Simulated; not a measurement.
# SiH₃Br: up Jacob's ladder to CCSD(T)

Aim: compute SiH₃Br with functionals from several rungs and with coupled cluster, and see how far each lands from CCSD(T) at the basis-set limit for the atomisation energy.

Program: an electronic-structure code, Gaussian basis. Level of theory: functionals in def2-TZVPP, the program's frozen cores in correlated methods. These are calculated values, not measurements.

Plan: LDA (SPW92), PBE-D4, revPBE-D4, BLYP-D4, r2SCAN-D4, B97M-V, PBE0-D4, B3LYP-D4, r2SCANh-D4, r2SCAN0-D4, HSE06-D4, BHLYP-D4, CAM-B3LYP-D4, LC-ωPBE, ωB97X-V, ωB97M-V, B2PLYP, PBE-QIDH; CCSD(T)/def2-SVP; CCSD(T)/def2-TZVPP; CCSD(T)/def2-QZVPP; extrapolation to the limit; RPA on PBE.

## 1. Structure used throughout

The geometry comes from an earlier relaxation with PBE0-D4 in a triple-zeta def2 set; it is a stationary point.

SMILES `[SiH3]Br`, 5 atoms, charge 0, spin multiplicity 1.

Atoms are counted from 1 here; the program's logs count them from 0.

Bond lengths: Si1–Br2 2.219 Å, Si1–H3 1.481 Å, Si1–H4 1.481 Å, Si1–H5 1.481 Å. Angles: Br2–Si1–H3 108.4°, Br2–Si1–H4 108.4°, Br2–Si1–H5 108.4°, H3–Si1–H4 110.5°, H3–Si1–H5 110.5°, H4–Si1–H5 110.5°.

## 2. LDA

This LDA is Slater exchange with PW92 correlation.

in.yaml reads:

```yaml
crystal:
  periodic: [false, false, false]
  atoms:
    - {symbol: Si, position_ang: [-0.137371, 0.041368, -0.051466]}
    - {symbol: Br, position_ang: [1.862942, -0.720272, 0.534893]}
    - {symbol: H, position_ang: [-1.054536, -0.119587, 1.099575]}
    - {symbol: H, position_ang: [-0.615852, -0.745957, -1.210421]}
    - {symbol: H, position_ang: [-0.005282, 1.470747, -0.413982]}
basis:
  gaussian: {orbitals: def2-TZVPP}
hamiltonian: {xc: lda}
output: {orbitals: {seedname: orbitals}}
```

Launch:

```sh
dft run in.yaml --threads 4 --pin off --events-out ev --progress --plain --max-ram 10444MiB
```

The runs that follow: PBE-D4 (GGA); revPBE-D4 (GGA); BLYP-D4 (GGA); r2SCAN-D4 (meta-GGA); B97M-V (meta-GGA); PBE0-D4 (hybrid); B3LYP-D4 (hybrid); r2SCANh-D4 (hybrid); r2SCAN0-D4 (hybrid); HSE06-D4 (hybrid); BHLYP-D4 (hybrid); CAM-B3LYP-D4 (range-separated); LC-ωPBE (range-separated); ωB97X-V (range-separated); ωB97M-V (range-separated); B2PLYP (double hybrid); PBE-QIDH (double hybrid); CCSD(T) in def2-SVP; CCSD(T) in def2-TZVPP; CCSD(T) in def2-QZVPP; RPA on PBE orbitals.

**Question.** What will the summary of the whole plan be? Wanted: atomisation energy, CCSD(T)/CBS; farthest beyond LDA; mean size of error, GGA; mean size of error, meta-GGA; mean size of error, hybrid; mean size of error, range-separated; mean size of error, double hybrid; gap, smallest and largest; T1 diagnostic.

The runs gave:

| quantity | value |
| --- | --- |
| atomisation energy, CCSD(T)/CBS | 14.237 eV |
| functionals within 0.142 eV (1.0 %) | r2SCAN-D4, B97M-V, ωB97X-V |
| farthest beyond LDA | revPBE-D4 (-0.568 eV) |
| mean size of error, GGA | 0.454 eV |
| mean size of error, meta-GGA | 0.122 eV |
| mean size of error, hybrid | 0.264 eV |
| mean size of error, range-separated | 0.207 eV |
| mean size of error, double hybrid | 0.318 eV |
| gap, smallest and largest | 5.81 eV (LDA (SPW92)), 13.04 eV (LC-ωPBE) |
| T1 diagnostic | 0.0075 |
| triples share of the correlation energy | 3.1 % |

What this shows: LDA overbinds by 1.199 eV (8 %). PBE-D4 misses by -0.375 eV. Double hybrids carry the basis error of their MP2 part in triple zeta, and no dispersion term here, so their miss is partly the set-up's. By mean error the best rung here is meta-GGA (0.122 eV) and the worst beyond LDA is GGA (0.454 eV). The reference freezes the cores and leaves out relativity and excitations past (T), and its outer-core shells are covered unevenly, so misses under about 0.142 eV can't be ranked. All levels share the lack of spin-orbit coupling, which lowers the free heavy atoms and so the true binding. Hartree-Fock recovers 77 % of the binding; the rest is correlation. CCSD(T) in def2-SVP is off by -1.117 eV, so the small basis spoils what the method gains. The gap grows from 5.8 to 13.0 eV across the functionals, mostly with the share of exact exchange. Correlated methods include outer-core shells of Br, which these sets cover unevenly.

**Sources of the measured values.**

All values here refer to gaseous SiH₃Br and are taken from reference compilations.

Microwave spectroscopy gives the Si–Br bond length. One compilation lists 2.210 Å [4]; another lists 2.209 Å [3], an old value that is labelled as an equilibrium length but is probably an effective one. An effective length includes zero-point motion and would normally exceed the minimum-energy distance by a few thousandths of an ångström, more than the difference between the two entries.

Four of the molecule's six fundamentals, all from vibrational spectroscopy, are given here. The two Si–H stretches nearly coincide, with the symmetric ν₁ (a₁) at 2200 cm⁻¹ and the degenerate ν₄ (e) at 2196 cm⁻¹ [2]. The symmetric SiH₃ deformation ν₂ (a₁) lies at 930 cm⁻¹, and the Si–Br stretch ν₃ (a₁) at 430 cm⁻¹ [2]. These are observed transitions, not harmonic frequencies. Anharmonicity matters most for the Si–H stretches, whose harmonic wavenumbers lie higher by roughly 80 cm⁻¹, far more than the separation of ν₁ and ν₄.

Gas-phase measurement of the electric dipole moment gives a total of 1.33 ± 0.03 D [1].

Photoelectron spectroscopy of the gas gives a Si 2p binding energy of 108.0 eV [5], quoted as one energy for the 2p level as a whole.

Sources

[1] a printed reference work, on gas-phase electric dipole moments of inorganic molecules
[2] a printed reference work, on vibrational frequencies of small polyatomic molecules
[3] a printed reference work, on microwave rotational spectra and molecular bond lengths
[4] a printed reference work, on gas-phase molecular structures of inorganic molecules
[5] a printed reference work, on core-level binding energies from photoelectron spectroscopy

Time and hardware: 22 of the runs behind this (inputs of 5 atoms) took 0.65 to 89 s of wall time each (median 1.2 s), on 4 threads of Arm Neoverse V1. For example: CCSD(T)/def2-SVP single point, 0.65 s; PBE-D4/def2-TZVPP single point, 0.8 s; BHLYP-D4/def2-TZVPP single point, 0.95 s; r2SCANh-D4/def2-TZVPP single point, 1.8 s; B97M-V/def2-TZVPP single point, 3.2 s; CCSD(T)/def2-QZVPP single point, 89 s. The times give a sense of scale, and aren't a controlled comparison. The hosts were shared, so the times are rough. The program was a development build.
